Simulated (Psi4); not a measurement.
# C3H6 (cyclopropane) at 3 levels

We compute a comparison of 3 runs (B3LYP/def2-SVPD, BHLYP/def2-SVPD, M06-2X/def2-SVPD) of C3H6 (cyclopropane). 

Program for the calculation: Psi4 1.11.

1 further run of the same task is left out (set aside as unsound or not needed).

**What is known from experiment.**

Q: What is known of its heat of combustion and formation?
A: Reference works give a combustion enthalpy of −2091.3 kJ/mol, with carbon dioxide gas and liquid water as products [4][5]; one of them refers it to 298.15 K [5]. A third compilation gives −499.89 kcal/mol from combustion calorimetry [6], which is the same to within about 0.3 kJ/mol after conversion. A calculation with gaseous water must allow for condensation, which makes the measured reaction more exothermic by roughly 44 kJ per mole of water. The compiled standard enthalpy of formation of the gas is 53.3 kJ/mol, and its standard entropy is 237.6 J/(K mol) [1].

Q: How long is the C–H bond?
A: A compiled value is 1.089 Å [2]. Anharmonic vibration makes an averaged C–H distance longer than the equilibrium one, typically by 0.01 to 0.02 Å, so a static optimisation should give a slightly shorter bond.

Q: How readily does it lose an electron or take up a proton?
A: The compiled first ionization energy is 9.86 eV [3]. It is adiabatic, so it is to be compared with the difference between the relaxed molecule and the relaxed cation, not with a vertical transition. The gas-phase proton affinity is compiled as 179.8 kcal/mol, on an older scale and for the cyclic protonated product, not a ring-opened cation [11].

Q: What does NMR show?
A: Compiled data put the ring protons at 0.2 ppm [9], well upfield of ordinary alkane CH₂ groups. The one-bond C–H coupling is 161.0 Hz [7]. Between protons, the geminal coupling is −4.3 Hz, and the vicinal couplings are 8.97 Hz (cis) and 5.58 Hz (trans) [8]; these were probably measured in the liquid or in solution, not in the gas.

Q: How polarisable is the molecule?
A: A reference work gives a mean static polarisability of 6.3 × 10⁻⁴⁰ C² m² J⁻¹, derived from the dielectric constant [10]. It includes the vibrational (atomic) polarisation, so a purely electronic calculation leaves out part of it.

Sources

[1] a printed reference work, on standard thermodynamic data of inorganic and organic substances
[2] a printed reference work, on semiempirical molecular orbital calculations of molecular geometries
[3] a printed reference work, on ionization energies and electron affinities of organic molecules
[4] a printed reference work, on combustion and vaporisation enthalpies of simple compounds
[5] a printed reference work, on standard thermochemical data of inorganic and organic substances
[6] a printed reference work, on heats of combustion of organic compounds
[7] a printed reference work, on carbon-13 NMR shifts and coupling constants
[8] a printed reference work, on proton NMR spin systems and coupling constants
[9] a printed reference work, on proton NMR shifts, units and azeotrope tables
[10] a printed reference work, on molecular polarisabilities and hyperpolarisabilities of small molecules
[11] a printed reference work, on ion-molecule reactions and isomeric ion reactivity

This is context; the session makes no direct comparison.

### Step 1. The structure to begin with

C3H6: 9 atoms, total charge 0, spin state singlet. As SMILES, `C1CC1`. The C1–H5 distance was set to 1.408 Å, away from the relaxed value.

Bond lengths: C1–C2 1.497 Å, C1–C3 1.497 Å, C2–C3 1.497 Å, C1–H4 1.083 Å, C2–H6 1.083 Å, C2–H7 1.083 Å, C3–H8 1.083 Å, C3–H9 1.083 Å. Some angles: C1–C2–C3 60.0°, C2–C1–C3 60.0°, C1–C3–C2 60.0°, C1–C2–H6 118.0°, C1–C2–H7 118.0°, C3–C2–H6 118.0°, C3–C2–H7 118.0°, C2–C1–H4 118.0°, C3–C1–H4 118.0°, C1–C3–H8 118.0°. A long bond or contact: C1–H5 1.408 Å.

### Step 2. Energy and forces at B3LYP/def2-SVPD (run 1)

Contents of c3h6.py:

```python
import psi4

psi4.set_memory('1600 MB')
psi4.set_num_threads(1)
psi4.core.set_output_file('c3h6.out', False)

molecule = psi4.geometry("""
C     -1.03429624     0.41835513    -0.81906966
C      1.32786141     1.26929880     0.48465239
C     -0.40463950    -0.57110547     1.75549321
H     -2.57536790     1.75420253    -0.98498762
H     -0.79330703    -1.23663678    -2.88750152
H      1.39211210     3.18378034     1.20463804
H      3.11875486     0.57463548    -0.22021545
H      0.20895458    -2.51676749     1.91404123
H     -1.51768818     0.09199943     3.33927267
units au
symmetry c1
""")

options = {'basis': 'def2-SVPD', 'reference': 'rks', 'puream': True, 'e_convergence': 1e-09, 'd_convergence': 1e-08, 'scf_type': 'pk', 'dft_radial_points': 99, 'dft_spherical_points': 590}
psi4.set_options(options)

e_tot, wfn = psi4.gradient('b3lyp', return_wfn=True)
psi4.oeprop(wfn, 'MULLIKEN_CHARGES', 'WIBERG_LOWDIN_INDICES', 'QUADRUPOLE')
print('gradient / Eh bohr^-1')
print(e_tot.np.round(6))
print(f'energy = {wfn.energy():.10f} Eh')
```

Started as:

```bash
$ python c3h6.py
```

c3h6.out:

```text
[...]
  Running in c1 symmetry.
[...]
  Nuclear repulsion =   74.995001811692674
[...]
  Multiplicity = 1
[...]
  Nalpha       = 12
  Nbeta        = 12
[...]
    Number of basis functions: 108
[...]
   @RKS iter   1:  -117.43254877361784   -2.09603e-02   7.26684e-03 DIIS/ADIIS
[...]
   @RKS iter  10:  -117.78267079507972   -6.93490e-12   4.14535e-09 DIIS
[...]
  @RKS Final Energy:  -117.78267079507972
   => Energetics <=
    Nuclear Repulsion Energy =             74.9950018116926742
    One-Electron Energy =                -305.0569752051461592
    Two-Electron Energy =                 127.1813536625756598
    DFT Exchange-Correlation Energy =     -14.9020510642018955
    Empirical Dispersion Energy =           0.0000000000000000
    VV10 Nonlocal Energy =                  0.0000000000000000
    Total Energy =                       -117.7826707950797243
[...]
  -Total Gradient:
     Atom            X                  Y                   Z
    ------   -----------------  -----------------  -----------------
       1       -0.009673914737     0.053651373962     0.064486988789
       2       -0.002679045671     0.000353044555     0.004031794616
       3        0.001186717723     0.004656609772     0.001215340786
       4        0.005008961392    -0.000833517810     0.005639329416
       5        0.009460330272    -0.056906536206    -0.069530007484
       6       -0.000366630867    -0.006054914616    -0.001220224014
       7       -0.005235187695     0.001468450832     0.001197955794
       8       -0.001802024542     0.005055473110    -0.001307652470
       9        0.004100266943    -0.001389762168    -0.004513912451
[...]
```

Standard output:

```text
gradient / Eh bohr^-1
[[-0.009674  0.053651  0.064487]
 [-0.002679  0.000353  0.004032]
 [ 0.001187  0.004657  0.001215]
 [ 0.005009 -0.000834  0.005639]
 [ 0.00946  -0.056907 -0.06953 ]
 [-0.000367 -0.006055 -0.00122 ]
 [-0.005235  0.001468  0.001198]
 [-0.001802  0.005055 -0.001308]
 [ 0.0041   -0.00139  -0.004514]]
energy = -117.7826707951 Eh
```

Wall time 30 s (1 thread of Intel Xeon Platinum 8488C (Sapphire Rapids), shared host); peak memory 0.6 GiB.

### Step 3. Energy and forces at BHLYP/def2-SVPD (run 2)

Contents of c3h6.in:

```
memory 1.6 GB

molecule {
  0 1
  C
  C 1 r2
  C 2 r3 1 a3
  H 1 r4 2 a4 3 d4
  H 1 r5 4 a5 3 d5
  H 2 r6 1 a6 4 d6
  H 2 r7 6 a7 1 d7
  H 3 r8 2 a8 7 d8
  H 3 r9 8 a9 2 d9

  r2 = 1.497075
  r3 = 1.497084
  a3 = 60.00099
  r4 = 1.0828
  a4 = 118.02411
  d4 = 107.88798
  r5 = 1.4076
  a5 = 114.29079
  d5 = 145.49769
  r6 = 1.082907
  a6 = 118.01788
  d6 = -0.00628
  r7 = 1.082771
  a7 = 114.2887
  d7 = 145.50236
  r8 = 1.082841
  a8 = 118.01613
  d8 = -0.00715
  r9 = 1.082804
  a9 = 114.28477
  d9 = -145.50006
  symmetry c1
}

set basis def2-SVPD
set puream true
set e_convergence 1e-09
set d_convergence 1e-08
set scf_type pk
set dft_radial_points 99
set dft_spherical_points 590

e_tot, wfn = gradient('bhhlyp', return_wfn=True)
oeprop(wfn, 'WIBERG_LOWDIN_INDICES', 'QUADRUPOLE', 'DIPOLE')
```

Started as:

```bash
$ psi4 -i c3h6.in -o c3h6.out -n 1
```

c3h6.out:

```text
[...]
  Running in c1 symmetry.
[...]
  Nuclear repulsion =   74.994993917517036
[...]
  Multiplicity = 1
[...]
  Nalpha       = 12
  Nbeta        = 12
[...]
    Number of basis functions: 108
[...]
   @RKS iter   1:  -117.49955925864305   -1.95021e-01   5.41280e-03 DIIS/ADIIS
[...]
   @RKS iter   9:  -117.69500558617453   -2.92601e-11   8.53474e-09 DIIS
[...]
  @RKS Final Energy:  -117.69500558617453
   => Energetics <=
    Nuclear Repulsion Energy =             74.9949939175170357
    One-Electron Energy =                -305.0022615077056116
    Two-Electron Energy =                 121.8582512202573014
    DFT Exchange-Correlation Energy =      -9.5459892162432549
    Empirical Dispersion Energy =           0.0000000000000000
    VV10 Nonlocal Energy =                  0.0000000000000000
    Total Energy =                       -117.6950055861745312
[...]
  -Total Gradient:
     Atom            X                  Y                   Z
    ------   -----------------  -----------------  -----------------
       1       -0.073849212443    -0.020275586092     0.035141608038
       2       -0.003369614967    -0.001331310398     0.003319961297
       3       -0.003533067314    -0.002224191137     0.002814858951
       4       -0.003815553007    -0.002183597406     0.003763916826
       5        0.083014414252     0.025962264816    -0.044954296695
       6        0.000432890027    -0.001019650529     0.000116400731
       7        0.000287958237     0.000304436826    -0.000588383674
       8        0.000329658689     0.000338420948    -0.000555509379
       9        0.000502310263     0.000429403392     0.000941107952
[...]
```

Run time: 27 s. Hardware: 1 thread of Intel Xeon Platinum 8488C (Sapphire Rapids), shared host; peak memory 0.61 GiB.

### Step 4. Energy and gradient at M06-2X/def2-SVPD (run 3)

Contents of input.inp:

```
memory 1600 mb

molecule molecule1 {
  C     -1.03429624     0.41835513    -0.81906966
  C      1.32786141     1.26929880     0.48465239
  C     -0.40463950    -0.57110547     1.75549321
  H     -2.57536790     1.75420253    -0.98498762
  H     -0.79330703    -1.23663678    -2.88750152
  H      1.39211210     3.18378034     1.20463804
  H      3.11875486     0.57463548    -0.22021545
  H      0.20895458    -2.51676749     1.91404123
  H     -1.51768818     0.09199943     3.33927267
  units au
  symmetry c1
  no_reorient
  no_com
}

set basis def2-SVPD
set puream true
set e_convergence 1e-09
set d_convergence 1e-08
set scf_type pk
set dft_radial_points 99
set dft_spherical_points 590

gradient('m06-2x')
```

Started as:

```bash
$ psi4 -n 1 input.inp input.out
```

input.out:

```text
[...]
  Running in c1 symmetry.
[...]
  Nuclear repulsion =   74.995001811692674
[...]
  Multiplicity = 1
[...]
  Nalpha       = 12
  Nbeta        = 12
[...]
    Number of basis functions: 108
[...]
   @RKS iter   1:  -117.50705283335441   -1.20810e-01   5.59212e-03 ADIIS/DIIS
[...]
   @RKS iter  10:  -117.71144748945943   -1.64846e-12   3.52744e-09 DIIS
[...]
  @RKS Final Energy:  -117.71144748945943
   => Energetics <=
    Nuclear Repulsion Energy =             74.9950018116926742
    One-Electron Energy =                -305.0026510558953987
    Two-Electron Energy =                 121.1522904586792748
    DFT Exchange-Correlation Energy =      -8.8560887039359795
    Empirical Dispersion Energy =           0.0000000000000000
    VV10 Nonlocal Energy =                  0.0000000000000000
    Total Energy =                       -117.7114474894594309
[...]
  -Total Gradient:
     Atom            X                  Y                   Z
    ------   -----------------  -----------------  -----------------
       1       -0.012055844163     0.055796116718     0.064345513290
       2        0.000244994235     0.002086007429     0.003817320160
       3        0.000418352207     0.002468394715     0.003710547604
       4        0.003570243221    -0.000244831563     0.004530665137
       5        0.009264676395    -0.059233024420    -0.073165995661
       6        0.000572891482    -0.004497004814    -0.000945720477
       7       -0.003498960318     0.001779120481     0.000958482561
       8       -0.001746977024     0.003578931071    -0.000313716105
       9        0.003245677127    -0.001739147455    -0.002923807984
[...]
```

Wall time 54 s (1 thread of Intel Xeon Platinum 8488C (Sapphire Rapids), shared host); peak memory 0.61 GiB.

### Step 5. All runs side by side

```
run             level  energy (Eh)  dipole moment (D)  HOMO energy (eV)  LUMO energy (eV)  wall time
  1   B3LYP/def2-SVPD  -117.782671               0.31             -8.16              0.33       30 s
  2   BHLYP/def2-SVPD  -117.695006               0.31             -9.57              1.30       27 s
  3  M06-2X/def2-SVPD  -117.711447               0.27             -9.56              1.17       54 s
```

### Step 6. Results

| quantity | value |
| --- | --- |
| run 3: total energy | -117.71145 Eh |
| run 3: dipole moment | 0.27 D |
| run 3: HOMO energy | -9.56 eV |
| run 3: LUMO energy | 1.17 eV |
| run 3: HOMO–LUMO gap | 10.73 eV |
| run 3: largest force on an atom | 4.864 eV/Å |

In words: The dipole moment (its size) runs from 0.27 D (M06-2X/def2-SVPD) to 0.31 D (B3LYP/def2-SVPD). The HOMO–LUMO gap runs from 8.50 eV (B3LYP/def2-SVPD) to 10.86 eV (BHLYP/def2-SVPD). Totals of different functionals can't be ranked against each other. All runs together took 1.8 min, the longest 54 s.
